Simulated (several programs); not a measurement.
**What each method gives for SrTiO3 (cubic perovskite)**

Measured values to be reproduced:
- volume: 11.91 Å³ an atom (from the lattice constants; cubic cell edge; 298.15 K; a printed reference work on lattice parameters of perovskite-type crystals)

SrTiO3 in the cubic perovskite structure, relaxed with r2SCAN in the unnamed code, was computed with several methods. It is cubic, Pm-3m (No. 221); conventional cell a = 3.907 Å, 11.93 Å³ an atom. Sr has 12 O at 2.76 Å; Ti has 6 O at 1.95 Å; O has 2 Ti at 1.95 Å and 4 Sr at 2.76 Å. Spin-unpolarised throughout.

```cif
data_structure
_symmetry_space_group_name_H-M 'P 1'
_symmetry_Int_Tables_number 1
_cell_length_a 3.9069
_cell_length_b 3.9069
_cell_length_c 3.9069
_cell_angle_alpha 90.000
_cell_angle_beta 90.000
_cell_angle_gamma 90.000
_cell_volume 59.63
loop_
_atom_site_label
_atom_site_type_symbol
_atom_site_fract_x
_atom_site_fract_y
_atom_site_fract_z
_atom_site_occupancy
Sr1 Sr 0.00000 0.00000 0.00000 1
Ti1 Ti 0.50000 0.50000 0.50000 1
O1 O 0.50000 0.50000 0.00000 1
O2 O 0.50000 0.00000 0.50000 1
O3 O 0.00000 0.50000 0.50000 1
```

Gaps and times are for a single point on this cell; volume and bulk modulus come from each method's own relaxation or energy curve at fixed shape. Times are rough, from shared hosts (Arm Neoverse N1; Arm Neoverse V1; NVIDIA H100 80GB HBM3), and each method has its own mesh and cell size. Gaps from k meshes are read at a limited set of points (mesh, symmetry points, PBE's band edges), so each method's own least gap may be somewhat smaller. Minimal bases can be far off for gaps. Times of the plane-wave ladder aren't listed, since it ran on unlike processors and cards. GLLB-SC's gap includes the derivative discontinuity. d marks a direct gap, i an indirect one (no mark: not told apart), a dash a value that wasn't computed or didn't pass its checks.

```tsv
method	kind	gap (eV)	own volume (Å³/atom)	bulk modulus (GPa)	atoms computed	processor time
PBEsol	semilocal	–	11.78	–	5	–
light PBE (260 eV and a coarse mesh)	light plane-wave	1.49 i	–	–	5	0.91 s
PBE	semilocal	1.88 i	12.20	170	5	–
PBE+SOC	semilocal	1.87 i	–	–	5	–
LDA	semilocal	1.78 i	11.45	–	5	–
r2SCAN	semilocal	2.26 i	11.93	189	5	–
PBE/SZV (CP2K)	small basis	1.29 i	12.80	170	5	–
GLLB-SC (GPAW)	model potential	3.90	–	–	5	–
PBE0	hybrid	4.07 i	–	–	5	–
PBE/DZVP (CP2K)	small basis	1.79 i	12.25	175	5	–
HSE06	hybrid	3.32 i	–	–	5	–
DDH-PBE0	hybrid	3.24 i	–	–	5	–
r2SCAN0	hybrid	4.38 i	–	–	5	–
```

Against HSE06 (3.32 eV) and with closed or daggered gaps left aside, the nearest gap at the points sampled is that of DDH-PBE0 (-0.08 eV) and the farthest that of PBE/SZV (CP2K) (-2.03 eV). HSE06 is only a yardstick of convenience, and nearness to it can be luck.

Volumes against r2SCAN's: PBEsol -1.2 %, PBE +2.3 %, LDA -4.0 %, PBE/SZV (CP2K) +7.3 %, PBE/DZVP (CP2K) +2.7 %.

Comparison with experiment:
- Volume, measured 11.91 Å³ an atom: PBEsol -1.1 %, PBE +2.4 %, LDA -3.9 %, r2SCAN +0.1 %, PBE/SZV (CP2K) +7.5 %, PBE/DZVP (CP2K) +2.8 %.
The calculations are for a static lattice; samples hold vibrations, temperature and, in optical gaps, excitons. A measured value is shown where most reports agree with it, and only for the quantities listed.

Only the rows marked +SOC include spin-orbit coupling.
